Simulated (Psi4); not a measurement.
# CAM-B3LYP/cc-pVTZ run of LiH (SMILES [LiH]), part 2 of 2

Psi4 1.11. Earlier steps stand in the parts before.

## 3. The triplet

input.inp reads:

```
memory 1600 MB

molecule {
  0 3
  Li     0.000000     0.000000     0.000000
  H      0.000000     0.000000     1.595700
  symmetry c1
  no_reorient
  no_com
}

set {
  basis                cc-pVTZ
  reference            uks
  puream               true
  e_convergence        1e-09
  d_convergence        1e-08
  scf_type             pk
  dft_radial_points    99
  dft_spherical_points 590
  maxiter              100
}

energy_value, wavefunction = gradient('cam-b3lyp', return_wfn=True)
oeprop(wavefunction, 'MULLIKEN_CHARGES', 'QUADRUPOLE', 'DIPOLE', title='CAM-B3LYP')
```

The run is started by

```console
$ psi4 -n 1 input.inp input.out
```

input.out:

```text
Psi4 1.11 release

gradient() will perform analytic gradient computation.

   => Loading Basis Set <=

    Name: CC-PVTZ
    Role: ORBITAL
    Keyword: BASIS

         ---------------------------------------------------------
                                   SCF
                              UKS Reference
                        1 Threads,   1525 MiB Core
         ---------------------------------------------------------

  ==> Geometry <==

    Molecular point group: c1
    Full point group: C_inf_v

    Geometry (in Angstrom), charge = 0, multiplicity = 3:

       Center              X                  Y                   Z               Mass
    ------------   -----------------  -----------------  -----------------  -----------------
         LI           0.000000000000     0.000000000000     0.000000000000     7.016003436600
         H            0.000000000000     0.000000000000     1.595700000000     1.007825032230

  Running in c1 symmetry.

  Rotational constants: A = ************  B =      6.56915  C =      6.56915 [cm^-1]
  Rotational constants: A = ************  B = 196938.02041  C = 196938.02041 [MHz]
  Nuclear repulsion =    0.994881012727956

  Charge       = 0
  Multiplicity = 3
  Electrons    = 4
  Nalpha       = 3
  Nbeta        = 1

  ==> Algorithm <==

  SCF Algorithm Type is PK.
  DIIS enabled.
  MOM disabled.
  Fractional occupation disabled.
  Guess Type is SAD.
  Energy threshold   = 1.00e-09
  Density threshold  = 1.00e-08
  Integral threshold = 1.00e-12

  ==> Primary Basis <==

  Basis Set: CC-PVTZ
    Blend: CC-PVTZ
    Number of shells: 16
    Number of basis functions: 44
    Number of Cartesian functions: 50
    Spherical Harmonics?: true
    Max angular momentum: 3

  ==> DFT Potential <==

   => LibXC <=

    Version 7.1.2

   => Composite Functional: CAM-B3LYP <=

    CAM-B3LYP Hyb-GGA Exchange-Correlation Functional

    Deriv               =              1
    GGA                 =           TRUE
    Meta                =          FALSE

    Exchange Hybrid     =           TRUE
    MP2 Hybrid          =          FALSE

   => Exchange Functionals <=

    0.3500         Becke 88 [omega = 0.3300]
    0.4600   Short-range recipe for B88 functional - erf [omega = 0.3300]

   => Exact (HF) Exchange <=

    0.4600            HF,LR [omega = 0.3300]
    0.1900               HF

   => Correlation Functionals <=

    0.1900   Vosko, Wilk & Nusair (VWN5)
    0.8100   Lee, Yang & Parr

   => LibXC Density Thresholds  <==

    XC_HYB_GGA_XC_CAM_B3LYP:  1.00E-14

   => Molecular Quadrature <=

    Radial Scheme          =       TREUTLER
    Pruning Scheme         =           NONE
    Nuclear Scheme         =       TREUTLER

    Blocking Scheme        =         OCTREE
    BS radius alpha        =              1
    Pruning alpha          =              1
    Radial Points          =             99
    Spherical Points       =            590
    Total Points           =         113141
    Total Blocks           =            939
    Max Points             =            255
    Max Functions          =             44
    Weights Tolerance      =       1.00E-15

  ==> Integral Setup <==

  Using in-core PK algorithm.
   Calculation information:
      Number of atoms:                   2
      Number of AO shells:              16
      Number of primitives:             42
      Number of atomic orbitals:        50
      Number of basis functions:        44

      Integral cutoff                 1.00e-12
      Number of threads:                 1

  Performing in-core PK
  Using 1471635 doubles for integral storage.
  We computed 9316 shell quartets total.
  Whereas there are 9316 unique shell quartets.

  Computing range-separated integrals for PK
  We computed 9316 wK shell quartets total.
  Whereas there are 9316 wK unique shell quartets.

  ==> DiskJK: Disk-Based J/K Matrices <==

    J tasked:                  Yes
    K tasked:                  Yes
    wK tasked:                 Yes
    Omega:               3.300E-01
    Memory [MiB]:             1001
    Schwarz Cutoff:          1E-12

  Cached 100.0% of DFT collocation blocks in 0.140 [GiB].

  Minimum eigenvalue in the overlap matrix is 1.1913606615E-03.
  Reciprocal condition number of the overlap matrix is 2.7243721503E-04.
    Using symmetric orthogonalization.

  ==> Pre-Iterations <==

  SCF Guess: Superposition of Atomic Densities via on-the-fly atomic UHF (no occupation information).

   -------------------------
    Irrep   Nso     Nmo
   -------------------------
     A         44      44
   -------------------------
    Total      44      44
   -------------------------

  ==> Iterations <==

                        Total Energy        Delta E     RMS |[F,P]|

   @UKS iter SAD:    -7.81737479240801   -7.81737e+00   0.00000e+00
   @UKS iter   1:    -7.93430329040082   -1.16928e-01   1.38725e-03 DIIS/ADIIS
   @UKS iter   2:    -7.93989248333454   -5.58919e-03   2.32022e-04 DIIS/ADIIS
   @UKS iter   3:    -7.94016256040714   -2.70077e-04   4.05221e-05 DIIS
   @UKS iter   4:    -7.94017912505285   -1.65646e-05   1.14391e-05 DIIS
   @UKS iter   5:    -7.94018080925712   -1.68420e-06   2.44103e-06 DIIS
   @UKS iter   6:    -7.94018088517495   -7.59178e-08   5.48066e-07 DIIS
   @UKS iter   7:    -7.94018088886446   -3.68951e-09   1.11423e-07 DIIS
   @UKS iter   8:    -7.94018088901128   -1.46820e-10   1.09628e-08 DIIS
   @UKS iter   9:    -7.94018088901250   -1.22746e-12   2.16620e-09 DIIS
  Energy and wave function converged.

  ==> Post-Iterations <==

   Electrons on quadrature grid:
      Nalpha   =    2.9999995444 ; deviation = -4.556e-07
      Nbeta    =    1.0000000016 ; deviation = 1.648e-09
      Ntotal   =    3.9999995460 ; deviation = -4.540e-07

   @Spin Contamination Metric:   1.276415801E-05
   @S^2 Expected:                2.000000000E+00
   @S^2 Observed:                2.000012764E+00
   @S   Expected:                1.000000000E+00
   @S   Observed:                1.000000000E+00

    Orbital Energies [Eh]
    ---------------------

    Alpha Occupied:

       1A     -2.108868     2A     -0.508715     3A     -0.145794

    Alpha Virtual:

       4A     -0.006574     5A     -0.006574     6A      0.025295
       7A      0.073648     8A      0.073648     9A      0.084394
      10A      0.121159    11A      0.148754    12A      0.148754
      13A      0.164911    14A      0.164911    15A      0.229185
      16A      0.306359    17A      0.354683    18A      0.354683
      19A      0.397311    20A      0.429946    21A      0.429946
      22A      0.462138    23A      0.462138    24A      0.469712
      25A      0.469712    26A      0.565868    27A      0.589017
      28A      0.589017    29A      0.626907    30A      0.626907
      31A      0.777090    32A      0.994165    33A      0.994165
      34A      1.211372    35A      2.299267    36A      2.572812
      37A      3.168904    38A      3.168904    39A      3.208753
      40A      3.208753    41A      3.297739    42A      3.799286
      43A      3.799286    44A      4.081782

    Beta Occupied:

       1A     -2.098950

    Beta Virtual:

       2A     -0.155551     3A     -0.001111     4A      0.001631
       5A      0.001631     6A      0.031435     7A      0.075761
       8A      0.075761     9A      0.096137    10A      0.144066
      11A      0.159776    12A      0.159776    13A      0.165676
      14A      0.165699    15A      0.245089    16A      0.327873
      17A      0.346936    18A      0.346936    19A      0.449336
      20A      0.449336    21A      0.450565    22A      0.462540
      23A      0.462561    24A      0.470791    25A      0.470791
      26A      0.574415    27A      0.606313    28A      0.606313
      29A      0.623150    30A      0.623167    31A      0.822709
      32A      1.054121    33A      1.054121    34A      1.271779
      35A      2.363074    36A      2.771417    37A      3.303748
      38A      3.303799    39A      3.345375    40A      3.345375
      41A      3.438949    42A      3.991459    43A      3.991459
      44A      4.249194

    Final Occupation by Irrep:
              A
    DOCC [     1 ]
    SOCC [     2 ]
    NA   [     3 ]
    NB   [     1 ]

  @UKS Final Energy:    -7.94018088901250

   => Energetics <=

    Nuclear Repulsion Energy =              0.9948810127279565
    One-Electron Energy =                 -12.0314681010592288
    Two-Electron Energy =                   4.5578922132521988
    DFT Exchange-Correlation Energy =      -1.4614860139334311
    Empirical Dispersion Energy =           0.0000000000000000
    VV10 Nonlocal Energy =                  0.0000000000000000
    Total Energy =                         -7.9401808890125043

  UHF NO Occupations:
  HONO-2 :    1  A 1.9999936
  HONO-1 :    2  A 1.0000000
  HONO-0 :    3  A 1.0000000
  LUNO+0 :    4  A 0.0000064
  LUNO+1 :    5  A 0.0000000
  LUNO+2 :    6  A 0.0000000
  LUNO+3 :    7  A 0.0000000

Computation Completed

Properties will be evaluated at   0.000000,   0.000000,   0.000000 [a0]

Properties computed using the SCF density matrix

 Multipole Moments:

 ------------------------------------------------------------------------------------
     Multipole            Electronic (a.u.)      Nuclear  (a.u.)        Total (a.u.)
 ------------------------------------------------------------------------------------

 L = 1.  Multiply by 2.5417464519 to convert [e a0] to [Debye]
 Dipole X            :         -0.0000000            0.0000000           -0.0000000
 Dipole Y            :          0.0000000            0.0000000            0.0000000
 Dipole Z            :         -1.3325057            3.0154360            1.6829303
 Magnitude           :                                                    1.6829303

 ------------------------------------------------------------------------------------

	total time  =          6 seconds =       0.10 minutes

         ------------------------------------------------------------
                                   SCF GRAD
         ------------------------------------------------------------

  ==> Geometry <==

    Molecular point group: c1
    Full point group: C_inf_v

    Geometry (in Angstrom), charge = 0, multiplicity = 3:

       Center              X                  Y                   Z               Mass
    ------------   -----------------  -----------------  -----------------  -----------------
         LI           0.000000000000     0.000000000000     0.000000000000     7.016003436600
         H            0.000000000000     0.000000000000     1.595700000000     1.007825032230

  Nuclear repulsion =    0.994881012727956

  ==> Basis Set <==

  Basis Set: CC-PVTZ
    Blend: CC-PVTZ
    Number of shells: 16
    Number of basis functions: 44
    Number of Cartesian functions: 50
    Spherical Harmonics?: true
    Max angular momentum: 3

  ==> DirectJKGrad: Integral-Direct SCF Gradients <==

    Gradient:                    1
    J tasked:                  Yes
    K tasked:                  Yes
    wK tasked:                 Yes
    Omega:               3.300E-01
    Integrals threads:           1
    Schwarz Cutoff:          1E-12

  ==> DFT Potential <==

   => LibXC <=

    Version 7.1.2

   => Composite Functional: CAM-B3LYP <=

    CAM-B3LYP Hyb-GGA Exchange-Correlation Functional

    Deriv               =              1
    GGA                 =           TRUE
    Meta                =          FALSE

    Exchange Hybrid     =           TRUE
    MP2 Hybrid          =          FALSE

   => Exchange Functionals <=

    0.3500         Becke 88 [omega = 0.3300]
    0.4600   Short-range recipe for B88 functional - erf [omega = 0.3300]

   => Exact (HF) Exchange <=

    0.4600            HF,LR [omega = 0.3300]
    0.1900               HF

   => Correlation Functionals <=

    0.1900   Vosko, Wilk & Nusair (VWN5)
    0.8100   Lee, Yang & Parr

   => LibXC Density Thresholds  <==

    XC_HYB_GGA_XC_CAM_B3LYP:  1.00E-14

   => Molecular Quadrature <=

    Radial Scheme          =       TREUTLER
    Pruning Scheme         =           NONE
    Nuclear Scheme         =       TREUTLER

    Blocking Scheme        =         OCTREE
    BS radius alpha        =              1
    Pruning alpha          =              1
    Radial Points          =             99
    Spherical Points       =            590
    Total Points           =         113141
    Total Blocks           =            939
    Max Points             =            255
    Max Functions          =             44
    Weights Tolerance      =       1.00E-15

  -Total Gradient:
     Atom            X                  Y                   Z
    ------   -----------------  -----------------  -----------------
       1       -0.000000000000     0.000000000000     0.029584847707
       2       -0.000000000000     0.000000000000    -0.029584517269

	total time  =          2 seconds =       0.03 minutes

Properties will be evaluated at   0.000000,   0.000000,   0.000000 [a0]

Properties computed using the CAM-B3LYP density matrix

 Multipole Moments:

 ------------------------------------------------------------------------------------
     Multipole            Electronic (a.u.)      Nuclear  (a.u.)        Total (a.u.)
 ------------------------------------------------------------------------------------

 L = 1.  Multiply by 2.5417464519 to convert [e a0] to [Debye]
 Dipole X            :         -0.0000000            0.0000000           -0.0000000
 Dipole Y            :          0.0000000            0.0000000            0.0000000
 Dipole Z            :         -1.3325057            3.0154360            1.6829303
 Magnitude           :                                                    1.6829303

 L = 2.  Multiply by 1.3450342976 to convert [e a0^2] to [Debye ang]
 Quadrupole XX       :         -7.3114476            0.0000000           -7.3114476
 Quadrupole XY       :         -0.0000000            0.0000000           -0.0000000
 Quadrupole XZ       :          0.0000000            0.0000000            0.0000000
 Quadrupole YY       :         -7.3114476            0.0000000           -7.3114476
 Quadrupole YZ       :          0.0000000            0.0000000            0.0000000
 Quadrupole ZZ       :        -16.0259183            9.0928541           -6.9330641
 Traceless XX        :          2.9048235           -3.0309514           -0.1261278
 Traceless YY        :          2.9048235           -3.0309514           -0.1261278
 Traceless ZZ        :         -5.8096471            6.0619028            0.2522557

 ------------------------------------------------------------------------------------
  Mulliken Charges: (a.u.)
   Center  Symbol    Alpha    Beta     Spin     Total
       1    LI     2.19718  1.00721  1.18997 -0.20440
       2     H     0.80282 -0.00721  0.81003  0.20440

   Total alpha =  3.00000, Total beta =  1.00000, Total charge =  0.00000

    Psi4 run time: 0:00:07.55
```

It took 9.3 s on 1 thread of AMD EPYC 7R43 (Zen 3), shared host; peak memory 0.45 GiB.

## 4. Results

This closing draws on all 2 parts.

Level: CAM-B3LYP/cc-pVTZ.

| quantity | value |
| --- | --- |
| singlet: total energy | -8.06309 Eh |
| singlet: dipole moment | 5.75 D |
| singlet: HOMO energy | -6.86 eV |
| singlet: LUMO energy | -0.71 eV |
| singlet: HOMO–LUMO gap | 6.15 eV |
| singlet: largest force on an atom | 0.063 eV/Å |
| triplet: total energy | -7.94018 Eh |
| triplet: dipole moment | 4.28 D |
| triplet: HOMO energy (highest over α and β) | -3.97 eV |
| triplet: ⟨S²⟩ | 2.000 |
| triplet: largest force on an atom | 1.521 eV/Å |
| vertical energy of the triplet above the singlet | 3.345 eV |

**Reading.** At this shape the triplet lies 3.34 eV (77 kcal/mol) above the singlet.
